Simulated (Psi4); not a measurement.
# HF/cc-pVTZ (density fitting with cc-pvqz-jkfit, sweep point 5) run of ClF (chlorine monofluoride)

What is the vertical electron affinity of ClF (chlorine monofluoride) at HF/cc-pVTZ (density fitting with cc-pvqz-jkfit, sweep point 5)? 

Program for the calculation: Psi4 1.11.

2 further runs of the same task are left out: 2 set aside as unsound or not needed.

**What is known from experiment.**

These values for the free ClF molecule come from reference works and suit a general check of a calculation better than a fine test.

The equilibrium Cl–F distance is given as $1.63$ Å [4], and a second compilation has $1.6281$ Å [5]. The two agree on rounding, and the equilibrium distance can be set directly beside a computed energy minimum.

For the bond dissociation energy, the compiled values are $61.0$ kcal/mol at 298 K [1], $60.5$ kcal/mol [2] and $60.3$ kcal/mol [3], a span of $0.7$ kcal/mol. A static bond energy computed without spin-orbit coupling lies above the 0 K dissociation energy by roughly 2 kcal/mol, about half of it zero-point energy and half the spin-orbit lowering of the free atoms, while the 298 K enthalpy is itself roughly 1 kcal/mol above the 0 K value.

The formation enthalpies agree less well. At 298 K one compilation gives $-13.5$ kcal/mol [10] and another $-50.3$ kJ/mol [11], or about $-12$ kcal/mol; an old value for 0 K is $-12.12 \pm 0.6$ kcal/mol [9]. The quantity hardly changes between these temperatures, so all three can be compared. Taken with the well-known enthalpies of the free atoms, the 298 K bond energy implies about $-13$ kcal/mol, which favours the more negative figure; the other two are doubtful.

The dipole moment is $0.88$ D [4] or $0.89$ D [6], which tests the magnitude of a computed dipole to about a hundredth of a debye.

The quadrupole coupling constant $eqQ$ of $^{35}$Cl is $-146.0$ MHz [8], and the same magnitude appears unsigned in another compilation [7]. A computed field gradient at chlorine must first be converted with a nuclear quadrupole moment, whose adopted value affects the comparison.

Sources

[1] a printed reference work, on bond dissociation energies of gaseous molecules
[2] a printed reference work, on bond properties of heteronuclear diatomic molecules
[3] a printed reference work, on bond lengths and energies of heteronuclear diatomics
[4] a printed reference work, on bond lengths and dipole moments of small molecules
[5] a printed reference work, on bond force constants and lengths of diatomic molecules
[6] a printed reference work, on preparation and properties of halogen fluorides
[7] a printed reference work, on nuclear quadrupole coupling in diatomic halides
[8] a printed reference work, on nuclear quadrupole coupling constants in molecules
[9] a printed reference work, on enthalpies of formation of small gas molecules
[10] a printed reference work, on thermodynamic properties of gaseous interhalogen compounds
[11] a printed reference work, on standard thermodynamic properties of inorganic substances

The runs below aren't set against these values.

### Step 1. Starting point

ClF: 2 atoms, total charge 0, spin state singlet. SMILES: `FCl`. Geometry: relaxed at GFN2-xTB.

Bond lengths: F1–Cl2 1.682 Å.

### Step 2. A single-point energy at HF/cc-pVTZ (density fitting with cc-pvqz-jkfit, sweep point 5)

job.inp reads:

```
memory 1600 MB

molecule system {
  0 1
  F      0.00000000     0.00000000     0.00000000
  Cl     0.00000000     0.00000000     3.17899177
  units bohr
  symmetry c1
}

set puream true
set scf_type df
set df_basis_scf cc-pvqz-jkfit

result, w = energy("hf/cc-pVTZ", return_wfn=True)
```

Launch:

```bash
$ psi4 job.inp job.out -n 1
```

job.out:

```text
[...]
  Running in c1 symmetry.
[...]
  Nuclear repulsion =   48.128466844064846
[...]
  Multiplicity = 1
[...]
  Nalpha       = 13
  Nbeta        = 13
[...]
    Number of basis functions: 64
[...]
   @DF-RHF iter   1:  -558.87351234312553   -4.19342e-01   3.86754e-03 DIIS/ADIIS
[...]
   @DF-RHF iter   7:  -558.89679962876221   -5.79597e-08   8.29452e-07 DIIS
[...]
    Orbital Energies [Eh]
    ---------------------
    Doubly Occupied:
       1A   -104.941319     2A    -26.351705     3A    -10.658181
       4A     -8.125384     5A     -8.121494     6A     -8.121494
       7A     -1.618089     8A     -1.106903     9A     -0.711281
      10A     -0.711281    11A     -0.681426    12A     -0.498570
      13A     -0.498570
[...]
  @DF-RHF Final Energy:  -558.89679962876221
   => Energetics <=
    Nuclear Repulsion Energy =             48.1284668440648460
    One-Electron Energy =                -869.7591321633283314
    Two-Electron Energy =                 262.7338656905013181
    Total Energy =                       -558.8967996287622100
[...]
 Multipole Moments:
 ------------------------------------------------------------------------------------
     Multipole            Electronic (a.u.)      Nuclear  (a.u.)        Total (a.u.)
 ------------------------------------------------------------------------------------
 L = 1.  Multiply by 2.5417464519 to convert [e a0] to [Debye]
 Dipole X            :          0.0000000            0.0000000            0.0000000
 Dipole Y            :         -0.0000000            0.0000000           -0.0000000
 Dipole Z            :          0.0586600            0.4861613            0.5448213
 Magnitude           :                                                    0.5448213
[...]
```

It took 2.6 s on 1 thread of Intel Xeon Platinum 8259CL at 2.50GHz (Skylake/Cascade Lake), shared host; peak memory 0.29 GiB.

### Step 3. The doublet anion

job.dat reads:

```
memory 1600 MB

molecule m {
  -1 2
  F      0.00000000     0.00000000     0.00000000
  Cl     0.00000000     0.00000000     3.17899177
  units bohr
  symmetry c1
}

set basis cc-pVTZ
set reference uhf
set puream true
set scf_type df
set df_basis_scf cc-pvqz-jkfit
set maxiter 150

e, wfn = energy("scf", return_wfn=True)
```

Launch:

```bash
$ psi4 -i job.dat -o job.out -n 1
```

job.out:

```text
[...]
  Running in c1 symmetry.
[...]
  Nuclear repulsion =   48.128466844064846
[...]
  Multiplicity = 2
[...]
  Nalpha       = 14
  Nbeta        = 13
[...]
    Number of basis functions: 64
[...]
   @DF-UHF iter   1:  -558.84183594161198   -3.87666e-01   5.90825e-03 DIIS/ADIIS
[...]
   @DF-UHF iter  10:  -558.89881977379105   -3.18662e-08   4.81677e-07 DIIS
[...]
   @S^2 Observed:                7.643387495E-01
[...]
    Orbital Energies [Eh]
    ---------------------
    Alpha Occupied:
       1A   -104.548529     2A    -25.964417     3A    -10.273433
       4A     -7.750507     5A     -7.735180     6A     -7.735180
       7A     -1.304254     8A     -0.797377     9A     -0.449082
      10A     -0.369725    11A     -0.369725    12A     -0.167314
      13A     -0.167314    14A     -0.052050
    Alpha Virtual:
      15A      0.715487    16A      0.735390    17A      0.735390
      18A      0.861441    19A      0.934370    20A      0.934370
      21A      0.949006    22A      0.949006    23A      1.057021
      24A      1.295196    25A      1.309320    26A      1.309320
[...]
  @DF-UHF Final Energy:  -558.89881977379105
   => Energetics <=
    Nuclear Repulsion Energy =             48.1284668440648460
    One-Electron Energy =                -879.2348595528018222
    Two-Electron Energy =                 272.2075729349459721
    Total Energy =                       -558.8988197737910468
  UHF NO Occupations:
  HONO-2 :   12  A 1.9994142
  HONO-1 :   13  A 1.9948409
[...]
 Multipole Moments:
 ------------------------------------------------------------------------------------
     Multipole            Electronic (a.u.)      Nuclear  (a.u.)        Total (a.u.)
 ------------------------------------------------------------------------------------
 L = 1.  Multiply by 2.5417464519 to convert [e a0] to [Debye]
 Dipole X            :          0.0000000            0.0000000            0.0000000
 Dipole Y            :          0.0000000            0.0000000            0.0000000
 Dipole Z            :         -0.4606268            0.4861613            0.0255344
 Magnitude           :                                                    0.0255344
[...]
```

Wall time 2.7 s (1 thread of Intel Xeon Platinum 8259CL at 2.50GHz (Skylake/Cascade Lake), shared host); peak memory 0.29 GiB.

### Step 4. Summary of results

Level: HF/cc-pVTZ (density fitting with cc-pvqz-jkfit, sweep point 5).

| quantity | value |
| --- | --- |
| singlet ClF: total energy | -558.89680 Eh |
| singlet ClF: dipole moment | 1.38 D |
| singlet ClF: HOMO energy | -13.57 eV |
| singlet ClF: LUMO energy | 1.21 eV |
| singlet ClF: HOMO–LUMO gap | 14.78 eV |
| doublet anion: total energy | -558.89882 Eh |
| doublet anion: HOMO energy (highest over α and β) | -1.42 eV |
| doublet anion: LUMO energy (lowest over α and β) | 11.21 eV |
| doublet anion: ⟨S²⟩ | 0.764 |
| vertical electron affinity (to the doublet anion) | 0.055 eV |

In words: At fixed nuclei the extra electron is bound by 0.05 eV (1.3 kcal/mol). The basis has no diffuse functions, so the error can be as large as this value.
